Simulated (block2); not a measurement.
# A workflow on SiH3 (silyl radical)

We compute a series of 14 runs (DMRG/6-31G) of H3Si. The setting varied is the bond dimension. 

The calculation is run with block2 0.5.4.

**What is known from experiment.**

The silyl radical is a pyramid of $C_{3v}$ symmetry with three Si–H bonds and an unpaired electron in a silicon orbital of mixed 3s and 3p character; the values below are compiled ones from reference works. The 3p part of that orbital appears in ESR of the radical isolated in krypton, where the $^{29}\mathrm{Si}$ anisotropic coupling constant $B$ has a magnitude of $24$ G [5]. The isotropic $^{1}\mathrm{H}$ coupling of the matrix-trapped radical is $8.1$ G [6]. In krypton the radical rotates, and the observed $g_\perp = 2.005$ and $g_\parallel = 2.007$ [5] are motional averages, not the principal values of a fixed molecule.

The pyramid inverts through a planar form, and its umbrella mode $\nu_2$ ($A_1$) lies at $727.9\ \mathrm{cm^{-1}}$ in the gas [4]. This is an anharmonic interval in a double-well potential, so a harmonic frequency computed at the pyramidal minimum should lie above it.

For the energy of the bonds, the enthalpy of formation of the gas at $298$ K is given as $205.4 \pm 13$ kJ/mol [1] and as $200.4 \pm 2.5$ kJ/mol [2], which agree within their uncertainties. The $\mathrm{H_2Si{-}H}$ dissociation energy is listed as $268$ kJ/mol [3], which is low against the usual value of about $290$ kJ/mol and is doubtful as a benchmark. Adding an electron to the half-filled orbital releases $1.406$ eV, the electron affinity [3].

Sources

[1] a printed reference work, on heats of formation of free radicals
[2] a printed reference work, on enthalpies of formation of free radicals
[3] a printed reference work, on structure and properties of AH3 type molecules
[4] a printed reference work, on vibrational frequencies of pyramidal XH3 molecules
[5] a printed reference work, on ESR of matrix-isolated Group IV hydride radicals
[6] a printed reference work, on EPR hyperfine couplings of small inorganic radicals

The runs below aren't set against these values.

## 1. The molecule

The species is SiH3 (4 atoms), meant as a doublet with charge 0. As SMILES, `[SiH3]`. The shape is that of a GFN2-xTB optimisation.

Bond lengths: Si1–H2 1.449 Å, Si1–H3 1.449 Å, Si1–H4 1.448 Å. Angles: H2–Si1–H3 115.4°, H2–Si1–H4 115.4°, H3–Si1–H4 115.3°.

## 2. The energy at DMRG/6-31G (start occupation bias 0.1) (run 1)

job.py reads:

```python
import numpy as np
from pyscf import gto, mcscf, scf
from pyblock2._pyscf.ao2mo import integrals as itg
from pyblock2.driver.core import DMRGDriver, SymmetryTypes

geom = """
Si
H 1 1.44856
H 1 1.448505 2 115.41497
H 1 1.448248 3 115.32937 2 -138.56431
"""
mol = gto.M(
    atom=geom,
    basis="6-31g",
    spin=1,
    verbose=3,
)
print("nao                      = %d" % (mol.nao))
mf = scf.ROHF(mol)
mf.conv_tol = 1e-10
mf.max_cycle = 200
mf.kernel()
if not mf.converged:
    mf = mf.newton().run(mf.mo_coeff, mf.mo_occ)
print(f"E(SCF)                   = {mf.e_tot:.10f}")
ncas, n_elec, spin, ecore, h1e, g2e, orb_sym = itg.get_rhf_integrals(mf, ncore=5, ncas=14, pg_symm=False, g2e_symm=1)
dmrg = DMRGDriver(scratch="./tmp", symm_type=SymmetryTypes.SU2, stack_mem=1500 << 20, n_threads=1)
# orbital ordering
idx = dmrg.orbital_reordering(h1e, g2e, method="fiedler")
print("orbital order:", idx.tolist())
h1e = h1e[np.ix_(idx, idx)]
g2e = g2e[np.ix_(idx, idx, idx, idx)]
orb_sym = np.array(orb_sym)[idx]
dmrg.initialize_system(n_sites=ncas, n_elec=n_elec, spin=spin, orb_sym=orb_sym)
mpo = dmrg.get_qc_mpo(h1e=h1e, g2e=g2e, ecore=ecore, iprint=0)
occs = np.array([1.9] * 3 + [1.0] * 1 + [0.1] * 10)[idx]
psi = dmrg.get_random_mps(tag="GS", bond_dim=4, nroots=1, occs=occs)
bond_dims = [4] * 3 + [5] * 4
noises = [0.0001] * 3 + [1e-05] * 4 + [0]
thrds = [1e-08] * 7
e = dmrg.dmrg(mpo, psi, n_sweeps=13, tol=1e-06, bond_dims=bond_dims, noises=noises, thrds=thrds, iprint=2)
ms, dws, es = dmrg.get_dmrg_results()
print("max discarded weight     = %.3e" % (dws[-1]))
print(f"total energy             = {e:.10f}")
csf, coef = dmrg.get_csf_coefficients(psi, cutoff=0.05, iprint=1)
print(f"c0^2                     = {np.max(np.abs(coef)) ** 2:.4f}")
# exact diagonalisation in the same space
ci = mcscf.CASCI(mf, 14, (4, 3))
ci.fix_spin_(ss=0.75)
ci.fcisolver.conv_tol = 1e-10
ci.fcisolver.max_cycle = 200
ci.kernel()
print(f"exact diagonalisation    = {ci.e_tot:.10f}")
```

Run with:

```sh
python job.py
```

Log:

```text
nao                      = 19
[... 108 lines left out ...]
 --> Site =    0-   1 .. Mmps =    4 Ndav =   1 E =   -290.5803953856 Error = 0.00e+00 FLOPS = 2.93e+07 Tdav = 0.00 T = 0.00
[... 93 lines left out ...]
 --> Site =    6-   7 .. Mmps =    5 Ndav =   3 E =   -290.5817334669 Error = 1.89e-05 FLOPS = 2.07e+08 Tdav = 0.00 T = 0.01
[... 88 lines left out ...]
 --> Site =    7-   8 .. Mmps =    5 Ndav =   2 E =   -290.5826827352 Error = 1.83e-05 FLOPS = 1.45e+08 Tdav = 0.00 T = 0.01
 --> Site =    8-   9 .. Mmps =    5 Ndav =   3 E =   -290.5828081070 Error = 1.10e-04 FLOPS = 1.70e+08 Tdav = 0.00 T = 0.01
 --> Site =    9-  10 .. Mmps =    5 Ndav =   4 E =   -290.5838632098 Error = 5.49e-04 FLOPS = 2.86e+08 Tdav = 0.00 T = 0.00
 --> Site =   10-  11 .. Mmps =    5 Ndav =   3 E =   -290.5829118650 Error = 2.08e-05 FLOPS = 2.29e+08 Tdav = 0.00 T = 0.00
 --> Site =   11-  12 .. Mmps =    5 Ndav =   2 E =   -290.5828743062 Error = 4.45e-20 FLOPS = 9.77e+07 Tdav = 0.00 T = 0.00
 --> Site =   12-  13 .. Mmps =    4 Ndav =   1 E =   -290.5828743062 Error = 8.92e-21 FLOPS = 1.64e+07 Tdav = 0.00 T = 0.00
[... 8 lines left out ...]
ATTENTION: DMRG is not converged to desired tolerance of 1.000e-06
max discarded weight     = 5.485e-04
total energy             = -290.5838632098
mps center changed (temporarily)
DTRIE T =      0.000
Number of CSF =          1 (cutoff =      0.05)
Sum of weights of included CSF =    0.986232907726944

CSF          0 0-000200022000  =    0.993092597760624
c0^2                     = 0.9862
CASCI E = -290.632059067136  E(CI) = -10.5127080279537  S^2 = 0.7500000
exact diagonalisation    = -290.6320590671
```

Run time: 5.1 s. Hardware: 1 thread of AMD EPYC 9R45 (Zen 5), shared host; peak memory 0.34 GiB.

The iterations ended before the threshold was met.

## 3. The energy at DMRG/6-31G (start occupation bias 0.1) (run 2)

block2_dmrg.py reads:

```python
import numpy as np
from pyscf import gto, scf
from pyblock2._pyscf.ao2mo import integrals as itg
from pyblock2.driver.core import DMRGDriver, SymmetryTypes

geom = """
Si
H 1 1.44856
H 1 1.448505 2 115.41497
H 1 1.448248 3 115.32937 2 -138.56431
"""
mol = gto.M(
    atom=geom,
    basis="6-31g",
    charge=0,
    spin=1,
    verbose=3,
)
print("nao = %d" % (mol.nao))
mf = scf.ROHF(mol)
mf.conv_tol = 1e-10
mf.max_cycle = 200
mf.kernel()
if not mf.converged:
    mf = mf.newton().run(mf.mo_coeff, mf.mo_occ)
print(f"reference energy = {mf.e_tot:.10f}")
ncas, n_elec, spin, ecore, h1e, g2e, orb_sym = itg.get_rhf_integrals(mf, ncore=5, ncas=14, pg_symm=False, g2e_symm=1)
drv = DMRGDriver(scratch="./tmp", symm_type=SymmetryTypes.SU2, stack_mem=1500 << 20, n_threads=1)
idx = drv.orbital_reordering(h1e, g2e, method="fiedler")
print("orbital order:", idx.tolist())
h1e = h1e[np.ix_(idx, idx)]
g2e = g2e[np.ix_(idx, idx, idx, idx)]
orb_sym = np.array(orb_sym)[idx]
drv.initialize_system(n_sites=ncas, n_elec=n_elec, spin=spin, orb_sym=orb_sym)
mpo = drv.get_qc_mpo(h1e=h1e, g2e=g2e, ecore=ecore, iprint=0)
occs = np.array([1.9] * 3 + [1.0] * 1 + [0.1] * 10)[idx]
mps = drv.get_random_mps(tag="GS", bond_dim=5, nroots=1, occs=occs)
bond_dims = [5] * 3 + [10] * 4
noises = [0.0001] * 3 + [1e-05] * 4 + [0]
thrds = [1e-08] * 7
e = drv.dmrg(mpo, mps, n_sweeps=13, tol=1e-06, bond_dims=bond_dims, noises=noises, thrds=thrds, iprint=2)
ms, dws, es = drv.get_dmrg_results()
print("max discarded weight = %.3e" % (dws[-1]))
print("E(final) = %.10f" % (e))
csf, coef = drv.get_csf_coefficients(mps, cutoff=0.08, iprint=1)
print(f"leading coefficient squared = {np.max(np.abs(coef)) ** 2:.4f}")
```

Run with:

```sh
python block2_dmrg.py
```

Log:

```text
nao = 19
[... 86 lines left out ...]
 <-- Site =   12-  13 .. Mmps =    3 Ndav =   1 E =   -290.5828884153 Error = 0.00e+00 FLOPS = 2.18e+07 Tdav = 0.00 T = 0.00
[... 71 lines left out ...]
 --> Site =    6-   7 .. Mmps =   10 Ndav =   5 E =   -290.6004762563 Error = 2.93e-05 FLOPS = 1.40e+09 Tdav = 0.00 T = 0.02
[... 66 lines left out ...]
 <-- Site =    5-   6 .. Mmps =   10 Ndav =   4 E =   -290.6014617965 Error = 2.86e-04 FLOPS = 1.05e+09 Tdav = 0.00 T = 0.01
 <-- Site =    4-   5 .. Mmps =   10 Ndav =   4 E =   -290.6016664397 Error = 3.21e-04 FLOPS = 1.10e+09 Tdav = 0.00 T = 0.01
 <-- Site =    3-   4 .. Mmps =   10 Ndav =   3 E =   -290.6013464623 Error = 5.99e-05 FLOPS = 1.09e+09 Tdav = 0.00 T = 0.01
 <-- Site =    2-   3 .. Mmps =   10 Ndav =   2 E =   -290.6012420161 Error = 8.08e-08 FLOPS = 8.66e+08 Tdav = 0.00 T = 0.00
 <-- Site =    1-   2 .. Mmps =   10 Ndav =   1 E =   -290.6012418317 Error = 1.52e-16 FLOPS = 3.12e+08 Tdav = 0.00 T = 0.00
 <-- Site =    0-   1 .. Mmps =   10 Ndav =   1 E =   -290.6012418317 Error = 2.17e-20 FLOPS = 6.82e+07 Tdav = 0.00 T = 0.00
[... 8 lines left out ...]
max discarded weight = 5.549e-04
E(final) = -290.6020026943
DTRIE T =      0.000
Number of CSF =          1 (cutoff =      0.08)
Sum of weights of included CSF =    0.968826025354744

CSF          0 0-000200022000  =   -0.984289604412616
leading coefficient squared = 0.9688
```

It took 1.6 s on 1 thread of AMD EPYC 9R45 (Zen 5), shared host; peak memory 0.25 GiB.

Runs 3 to 8 aren't shown in full; the table further down has their settings and results.

## 4. The singlet cation: the energy at DMRG/6-31G (start occupation bias 0.3) (run 9)

job.py reads:

```python
import numpy as np
from pyscf import gto, scf
from pyblock2._pyscf.ao2mo import integrals as itg
from pyblock2.driver.core import DMRGDriver, SymmetryTypes

mol = gto.M(atom="""
Si     0.206560    -0.018900    -0.115090
H      0.587110     0.661780     1.105640
H     -0.194960    -1.401590     0.043390
H     -0.598710     0.758710    -1.033940
""", basis="6-31g", charge=1, spin=0, verbose=4)
print("basis functions = %d" % (mol.nao))
mf = scf.RHF(mol)
mf.conv_tol = 1e-10
mf.max_cycle = 200
mf.kernel()
if not mf.converged:
    mf = mf.newton().run(mf.mo_coeff, mf.mo_occ)
print("E(SCF) = %.10f" % (mf.e_tot))
ncas, n_elec, spin, ecore, h1e, g2e, orb_sym = itg.get_rhf_integrals(mf, ncore=5, ncas=14, pg_symm=False, g2e_symm=1)
dmrg = DMRGDriver(scratch="./tmp", symm_type=SymmetryTypes.SU2, stack_mem=1500 << 20, n_threads=1)
# order the orbitals along the chain
idx = dmrg.orbital_reordering(h1e, g2e, method="fiedler")
print("orbital order:", idx.tolist())
h1e = h1e[np.ix_(idx, idx)]
g2e = g2e[np.ix_(idx, idx, idx, idx)]
orb_sym = np.array(orb_sym)[idx]
dmrg.initialize_system(n_sites=ncas, n_elec=n_elec, spin=spin, orb_sym=orb_sym)
mpo = dmrg.get_qc_mpo(h1e=h1e, g2e=g2e, ecore=ecore, iprint=0)
occs = np.array([1.7] * 3 + [0.3] * 11)[idx]
psi = dmrg.get_random_mps(tag="GS", bond_dim=5, nroots=1, occs=occs)
bond_dims = [5] * 3 + [10] * 4
noises = [0.0001] * 3 + [1e-05] * 4 + [0]
thrds = [1e-08] * 7
e = dmrg.dmrg(mpo, psi, n_sweeps=13, tol=1e-06, bond_dims=bond_dims, noises=noises, thrds=thrds, iprint=1)
ms, dws, es = dmrg.get_dmrg_results()
print("DW = %.3e" % (dws[-1]))
print(f"E(final) = {e:.10f}")
dm1 = dmrg.get_1pdm(psi)
print("occupation numbers =", np.round(np.linalg.eigvalsh(dm1)[::-1], 5).tolist())
c_act = mf.mo_coeff[:, 5:19][:, idx]
dm_ao = c_act @ dm1 @ c_act.T + 2 * mf.mo_coeff[:, :5] @ mf.mo_coeff[:, :5].T
print("dipole / D =", np.round(scf.hf.dip_moment(mol, dm_ao, verbose=0), 4).tolist())
print("max block entropy = %.4f" % (max(dmrg.get_bipartite_entanglement(psi))))
```

Run with:

```sh
python job.py
```

Log:

```text
[INPUT] verbose = 4
[... 56 lines left out ...]
converged SCF energy = -290.270346153064
[... 36 lines left out ...]
Sweep =   11 | Direction = backward | Bond dimension =   10 | Noise =  0.00e+00 | Dav threshold =  1.00e-07
Time elapsed =      0.904 | E =    -290.3162391508 | DE = -9.96e-06 | DW = 7.77099e-04

Sweep =   12 | Direction =  forward | Bond dimension =   10 | Noise =  0.00e+00 | Dav threshold =  1.00e-07
Time elapsed =      0.983 | E =    -290.3162402517 | DE = -1.10e-06 | DW = 7.76819e-04

ATTENTION: DMRG is not converged to desired tolerance of 1.00000e-06
DW = 7.768e-04
E(final) = -290.3162402517
occupation numbers = [1.9837, 1.97519, 1.97267, 0.02676, 0.01409, 0.01158, 0.00797, 0.00238, 0.00171, 0.00123, 0.00114, 0.00079, 0.0007, 0.0001]
dipole / D = [1.4679, -0.1307, -0.8187]
max block entropy = 0.1762
```

It took 1.9 s on 1 thread of AMD EPYC 9R45 (Zen 5), shared host; peak memory 0.25 GiB.

The iterations ended before the threshold was met.

Runs 10 to 13 aren't shown in full; the table further down has their settings and results.

## 5. The singlet cation: a single-point energy at DMRG/6-31G (start occupation bias 0.3) (run 14)

run_dmrg.py reads:

```python
import numpy as np
from pyscf import gto, scf
from pyblock2._pyscf.ao2mo import integrals as itg
from pyblock2.driver.core import DMRGDriver, SymmetryTypes

geom = """
Si     0.206560    -0.018900    -0.115090
H      0.587110     0.661780     1.105640
H     -0.194960    -1.401590     0.043390
H     -0.598710     0.758710    -1.033940
"""
mol = gto.M(
    atom=geom,
    basis="6-31g",
    charge=1,
    spin=0,
    verbose=3,
)
print("basis functions          = %d" % (mol.nao))
mf = scf.RHF(mol)
mf.conv_tol = 1e-10
mf.max_cycle = 200
mf.kernel()
if not mf.converged:
    mf = mf.newton().run(mf.mo_coeff, mf.mo_occ)
print("E(SCF)                   = %.10f" % (mf.e_tot))
ncas, n_elec, spin, ecore, h1e, g2e, orb_sym = itg.get_rhf_integrals(mf, ncore=5, ncas=14, pg_symm=False, g2e_symm=1)
driver = DMRGDriver(scratch="./tmp", symm_type=SymmetryTypes.SU2, stack_mem=1500 << 20, n_threads=1)
# orbital ordering
idx = driver.orbital_reordering(h1e, g2e, method="fiedler")
print("orbital order:", idx.tolist())
h1e = h1e[np.ix_(idx, idx)]
g2e = g2e[np.ix_(idx, idx, idx, idx)]
orb_sym = np.array(orb_sym)[idx]
driver.initialize_system(n_sites=ncas, n_elec=n_elec, spin=spin, orb_sym=orb_sym)
mpo = driver.get_qc_mpo(h1e=h1e, g2e=g2e, ecore=ecore, iprint=1)
occs = np.array([1.7] * 3 + [0.3] * 11)[idx]
ket = driver.get_random_mps(tag="GS", bond_dim=50, nroots=1, occs=occs)
bond_dims = [50] * 3 + [100] * 4
noises = [0.0001] * 3 + [1e-05] * 4 + [0]
thrds = [1e-08] * 7
e = driver.dmrg(mpo, ket, n_sweeps=13, tol=1e-06, bond_dims=bond_dims, noises=noises, thrds=thrds, iprint=1)
ms, dws, es = driver.get_dmrg_results()
print("max discarded weight     = %.3e" % (dws[-1]))
print("total energy             = %.10f" % (e))
dm1 = driver.get_1pdm(ket)
print("occupation numbers       =", np.round(np.linalg.eigvalsh(dm1)[::-1], 5).tolist())
c_act = mf.mo_coeff[:, 5:19][:, idx]
dm_ao = c_act @ dm1 @ c_act.T + 2 * mf.mo_coeff[:, :5] @ mf.mo_coeff[:, :5].T
print("dipole / D               =", np.round(scf.hf.dip_moment(mol, dm_ao, verbose=0), 4).tolist())
print(f"max block entropy        = {max(driver.get_bipartite_entanglement(ket)):.4f}")
```

Run with:

```sh
python run_dmrg.py
```

Log:

```text
basis functions          = 19
converged SCF energy = -290.270346153064
E(SCF)                   = -290.2703461531
orbital order: [10, 7, 3, 9, 8, 0, 6, 5, 4, 2, 1, 11, 12, 13]
integral symmetrize error =  0.0
integral cutoff error =  0.0
mpo terms =      22220

[... 38 lines left out ...]
Sweep =    6 | Direction =  forward | Bond dimension =  100 | Noise =  1.00e-05 | Dav threshold =  1.00e-08
Time elapsed =      4.801 | E =    -290.3368637314 | DE = -1.17e-06 | DW = 1.00217e-06

Sweep =    7 | Direction = backward | Bond dimension =  100 | Noise =  0.00e+00 | Dav threshold =  1.00e-07
Time elapsed =      5.658 | E =    -290.3368641847 | DE = -4.53e-07 | DW = 7.25054e-07

max discarded weight     = 7.251e-07
total energy             = -290.3368641847
occupation numbers       = [1.97313, 1.96389, 1.96389, 0.03635, 0.02225, 0.02224, 0.00822, 0.00305, 0.00304, 0.00228, 0.00065, 0.00065, 0.0003, 3e-05]
dipole / D               = [1.4698, -0.1345, -0.8186]
max block entropy        = 0.2694
```

It took 6.6 s on 1 thread of AMD EPYC 9R45 (Zen 5), shared host; peak memory 0.31 GiB.

## 6. The series

```tsv
run	level	bond dimension	bond dims	partner	energy (Eh)	wall time
1	DMRG/6-31G (start occupation bias 0.1)	5	(4, 5)	base	not converged	5.1 s
2	DMRG/6-31G (start occupation bias 0.1)	10	(5, 10)	base	-290.602003	1.6 s
3	DMRG/6-31G (start occupation bias 0.1)	20	(10, 20)	base	-290.627635	2 s
4	DMRG/6-31G (start occupation bias 0.1)	35	(17, 35)	base	-290.630047	3.3 s
5	DMRG/6-31G (start occupation bias 0.1)	50	(25, 50)	base	not converged	5.7 s
6	DMRG/6-31G (start occupation bias 0.1)	75	(37, 75)	base	-290.631783	5.7 s
7	DMRG/6-31G (start occupation bias 0.1)	100	(50, 100)	base	-290.631949	8.4 s
8	DMRG/6-31G (start occupation bias 0.3)	5	(4, 5)	cation	not converged	2.5 s
9	DMRG/6-31G (start occupation bias 0.3)	10	(5, 10)	cation	not converged	1.9 s
10	DMRG/6-31G (start occupation bias 0.3)	20	(10, 20)	cation	-290.332868	1.9 s
11	DMRG/6-31G (start occupation bias 0.3)	35	(17, 35)	cation	-290.335671	3.3 s
12	DMRG/6-31G (start occupation bias 0.3)	50	(25, 50)	cation	-290.336585	4.2 s
13	DMRG/6-31G (start occupation bias 0.3)	75	(37, 75)	cation	-290.336827	6.3 s
14	DMRG/6-31G (start occupation bias 0.3)	100	(50, 100)	cation	-290.336864	6.6 s
```

Convergence of the total energy of doublet SiH3 with the bond dimension, against the last point:

```tsv
bond dimension	from the last (mEh)	wall time
10	+29.946	1.6 s
20	+4.314	2 s
35	+1.902	3.3 s
75	+0.166	5.7 s
100	+0.000	8.4 s
```

## 7. What came out

```
                            quantity          value
singlet cation, run 14: total energy  -290.33686 Eh
```

What this shows: For the total energy of doublet SiH3 to stay within 10 mEh of the last point, 20 is the first point of the series from which all later ones do (2 s against 8.4 s). For the total energy of doublet SiH3 to stay within 2 mEh of the last point, 35 is the first point of the series from which all later ones do (3.3 s against 8.4 s). All runs together took 59 s, the longest 8.4 s. 4 of the 14 runs did not end normally.
